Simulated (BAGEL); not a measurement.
# GaCl (SMILES [Cl][Ga]): B3LYP/6-31G(d) (density fitting with qzvpp-jkfit, spherical functions)

What is the energy change on altering one bond length of GaCl at B3LYP/6-31G* (density fitting with qzvpp-jkfit, spherical functions)? 

The results are computed with BAGEL 1.2.2.

18 further runs of the same task are left out: 6 that didn't finish, 12 set aside as unsound or not needed.

**Experimental background.**

Q: How long is the bond?
A: Electronic spectroscopy of the gaseous diatomic gives an equilibrium length r_e of 2.2017 Å for ⁶⁹Ga³⁵Cl in its ¹Σ ground state, as compiled in a reference work [1].

Q: What is the vibrational frequency?
A: The compiled harmonic wavenumber ω_e is 365.3 cm⁻¹ for the same isotopologue and state, also from electronic spectroscopy [1]. It is the harmonic constant, not the observed fundamental.

Q: How strong is the bond?
A: The compiled dissociation energy D₀ of ⁶⁹Ga³⁵Cl is 475 kJ/mol [1]. An older compilation gives 4.9 eV [2], which is the same within rounding. A well depth calculated without spin-orbit coupling should lie above D₀ by roughly 12 kJ/mol, about 2 from zero-point energy and 10 from the spin-orbit lowering of the separated atoms.

Q: Where does the molecule absorb in the ultraviolet?
A: Molecular absorption spectrometry of the gas uses a band at 248.2 nm [2].

Q: What are the nuclear quadrupole couplings?
A: For gallium, a compiled microwave value of e²Qq is −84.7 MHz [3]; a second compilation lists the same magnitude, without the sign, for ⁶⁹Ga [4]. It is an old value and outdated: later work gives a larger magnitude, roughly 92 MHz. For chlorine, the compiled microwave value is −20 MHz [3], also old and doubtful, since later work gives a smaller magnitude.

Sources

[1] a printed reference work, on Group 13 diatomic hydrides and halides
[2] a printed reference work, on molecular absorption spectrometry of diatomic metal halides
[3] a printed reference work, on nuclear quadrupole coupling in group III compounds
[4] a printed reference work, on nuclear quadrupole resonance data for metal compounds

This is context; the session makes no direct comparison.

## Step 1: The system as given

GaCl: 2 atoms, total charge 0, spin state singlet. SMILES: `[Cl][Ga]`. The shape comes from GFN2-xTB, which is rough for such elements, and wasn't checked as a minimum.

Bond lengths: Cl1–Ga2 2.169 Å.

## Step 2: The energy at B3LYP/6-31G(d) (density fitting with qzvpp-jkfit, spherical functions)

job.json reads:

```json
{ "bagel": [

{
  "title": "molecule",
  "basis": "6-31gs.json",
  "df_basis": "qzvpp-jkfit",
  "angstrom": true,
  "geometry": [
    { "atom": "Cl", "xyz": [    0.000000,    0.000000,    0.000000 ] },
    { "atom": "Ga", "xyz": [    0.000000,    0.000000,    2.168600 ] }
  ]
},
{
  "title": "ks",
  "xc_func": "b3lyp"
},
{
  "title": "print",
  "file": "orbitals.molden",
  "orbitals": true
}

]}
```

The basis set 6-31G* is read from a file made from the Basis Set Exchange's data (not shown).

On the command line:

```console
$ BAGEL_NUM_THREADS=1 BAGEL job.json > job.out
```

What it wrote:

```text
* using 1 threads per process

  ===============================================================
  ===============================================================

  *** Geometry ***

  { "atom" : "Cl", "xyz" : [      0.000000,      0.000000,      0.000000 ] },
  { "atom" : "Ga", "xyz" : [      0.000000,      0.000000,      4.098060 ] },

  Number of auxiliary basis functions:      394

  Since a DF basis is specified, we compute 2- and 3-index integrals:
    o Being stored without compression. Storage requirement is 0.008 GB

  Number of basis functions:       50
  Number of electrons      :       48

    * METHOD: MOLECULE                             0.14

  *** Kohn-Sham DFT ***

    * Removing 1868 points whose weight is below 1.00e-10
    * Grid points: 27944

  === Nuclear Repulsion ===
   128.5974315333

       - DIIS with orbital gradients will be used.

  === KS iteration (b3lyp / 6-31gs.json) ===
      0      -2324.03843066          0.16047208           0.08
      1      -2123.22052709          0.19376546           0.07
      2      -2159.31799598          0.13175202           0.07
      3      -2310.99612523          0.18047397           0.07
      4      -2377.70426468          0.12870936           0.07
      5      -2381.85108288          0.07203563           0.07
      6      -2324.52444258          0.21786517           0.07
      7      -2320.67353718          0.19325056           0.07
      8      -2373.93025611          0.13421637           0.07
      9      -2380.28840299          0.09797649           0.07
     10      -2384.73553579          0.03657799           0.07
     11      -2384.82683986          0.01856700           0.07
     12      -2384.87275276          0.00958123           0.06
     13      -2384.88800779          0.00197806           0.07
     14      -2384.88940084          0.00009988           0.07
     15      -2384.88940506          0.00001827           0.07
     16      -2384.88940526          0.00000624           0.07
     17      -2384.88940528          0.00000135           0.06
     18      -2384.88940528          0.00000010           0.06
     19      -2384.88940528          0.00000006           0.07
     20      -2384.88940528          0.00000002           0.07
     21      -2384.88940528          0.00000000           0.07
    * SCF iteration converged.

    * Permanent dipole moment:
           (    0.000000,    -0.000000,    -0.790450) a.u.

    * METHOD: KS                                   1.55

    * METHOD: PRINT                                0.01

  ===============================================================
```

It took 1.8 s on 1 thread of Arm Neoverse V1, shared host; peak memory 0.12 GiB.

## Step 3: The distorted shape

job.json reads:

```json
{ "bagel" : [

{
  "title" : "molecule",
  "basis" : "6-31gs.json",
  "df_basis" : "qzvpp-jkfit",
  "angstrom" : true,
  "geometry" : [
    { "atom" : "Cl", "xyz" : [       0.000000,       0.000000,      -1.734900 ] },
    { "atom" : "Ga", "xyz" : [       0.000000,       0.000000,       2.168600 ] }
  ]
},

{
  "title" : "ks",
  "xc_func" : "b3lyp"
},

{
  "title" : "print",
  "file" : "orbitals.molden",
  "orbitals" : true
}

]}
```

The basis set 6-31G* is read from a file made from the Basis Set Exchange's data (not shown).

On the command line:

```console
$ BAGEL_NUM_THREADS=1 BAGEL job.json > job.out
```

What it wrote:

```text
* using 1 threads per process

  ===============================================================
  ===============================================================

  *** Geometry ***

  { "atom" : "Cl", "xyz" : [      0.000000,      0.000000,     -3.278486 ] },
  { "atom" : "Ga", "xyz" : [      0.000000,      0.000000,      4.098060 ] },

  Number of auxiliary basis functions:      394

  Since a DF basis is specified, we compute 2- and 3-index integrals:
    o Being stored without compression. Storage requirement is 0.008 GB

  Number of basis functions:       50
  Number of electrons      :       48

    * METHOD: MOLECULE                             0.13

  *** Kohn-Sham DFT ***

    * Removing 1106 points whose weight is below 1.00e-10
    * Grid points: 28706

  === Nuclear Repulsion ===
    71.4426514725

       - DIIS with orbital gradients will be used.

  === KS iteration (b3lyp / 6-31gs.json) ===
      0      -2318.78013955          0.14554951           0.09
      1      -2090.05541177          0.15798383           0.07
      2      -2138.88957324          0.11511578           0.07
      3      -2297.66305843          0.09187401           0.07
      4      -2358.09675607          0.18806314           0.07
      5      -2359.36866513          0.17751631           0.07
      6      -2359.72771640          0.17541303           0.07
      7      -2374.25420163          0.12707514           0.07
      8      -2359.26091423          0.17918382           0.07
      9      -2269.26198723          0.17755554           0.07
     10      -2373.44963507          0.13061069           0.07
     11      -2373.60476530          0.12825247           0.07
     12      -2373.82085913          0.12558031           0.07
     13      -2374.11272852          0.12006151           0.07
     14      -2382.28215690          0.05724403           0.07
     15      -2368.69490263          0.05123816           0.07
     16      -2381.34809793          0.04547648           0.07
     17      -2384.27330685          0.02378170           0.07
     18      -2384.63958698          0.01529610           0.07
     19      -2384.72229298          0.00794610           0.07
     20      -2384.77885636          0.00349338           0.07
     21      -2384.36758839          0.04134020           0.07
     22      -2384.77920912          0.00464381           0.07
     23      -2384.78991584          0.00059843           0.07
     24      -2384.79011677          0.00020525           0.07
     25      -2384.79013949          0.00002626           0.07
     26      -2384.79013990          0.00002067           0.07
     27      -2384.79014015          0.00000675           0.07
     28      -2384.79014019          0.00000124           0.07
     29      -2384.79014019          0.00000016           0.07
     30      -2384.79014019          0.00000011           0.07
     31      -2384.79014019          0.00000002           0.07
     32      -2384.79014019          0.00000000           0.07
    * SCF iteration converged.

    * Permanent dipole moment:
           (   -0.000000,     0.000000,    -4.403315) a.u.

    * METHOD: KS                                   2.36

    * METHOD: PRINT                                0.01

  ===============================================================
```

Wall time 2.6 s (1 thread of Arm Neoverse V1, shared host); peak memory 0.12 GiB.

## Step 4: Summary of results

Level: B3LYP/6-31G* (density fitting with qzvpp-jkfit, spherical functions).

| quantity | value |
| --- | --- |
| first shape: total energy | -2384.88941 Eh |
| first shape: dipole moment | 2.01 D |
| first shape: HOMO energy | -7.32 eV |
| first shape: LUMO energy | -1.87 eV |
| first shape: HOMO–LUMO gap | 5.45 eV |
| distorted shape: total energy | -2384.79014 Eh |
| distorted shape: dipole moment | 11.19 D |
| distorted shape: HOMO energy | -5.54 eV |
| distorted shape: LUMO energy | -3.90 eV |
| distorted shape: HOMO–LUMO gap | 1.64 eV |
| energy change with the Cl1–Ga2 bond stretched from 2.169 to 3.904 Å | 2.701 eV |

With the Cl1–Ga2 bond stretched from 2.169 to 3.904 Å the energy rises by 2.70 eV (62 kcal/mol). The first shape isn't relaxed at this level, so the change isn't measured from a minimum.
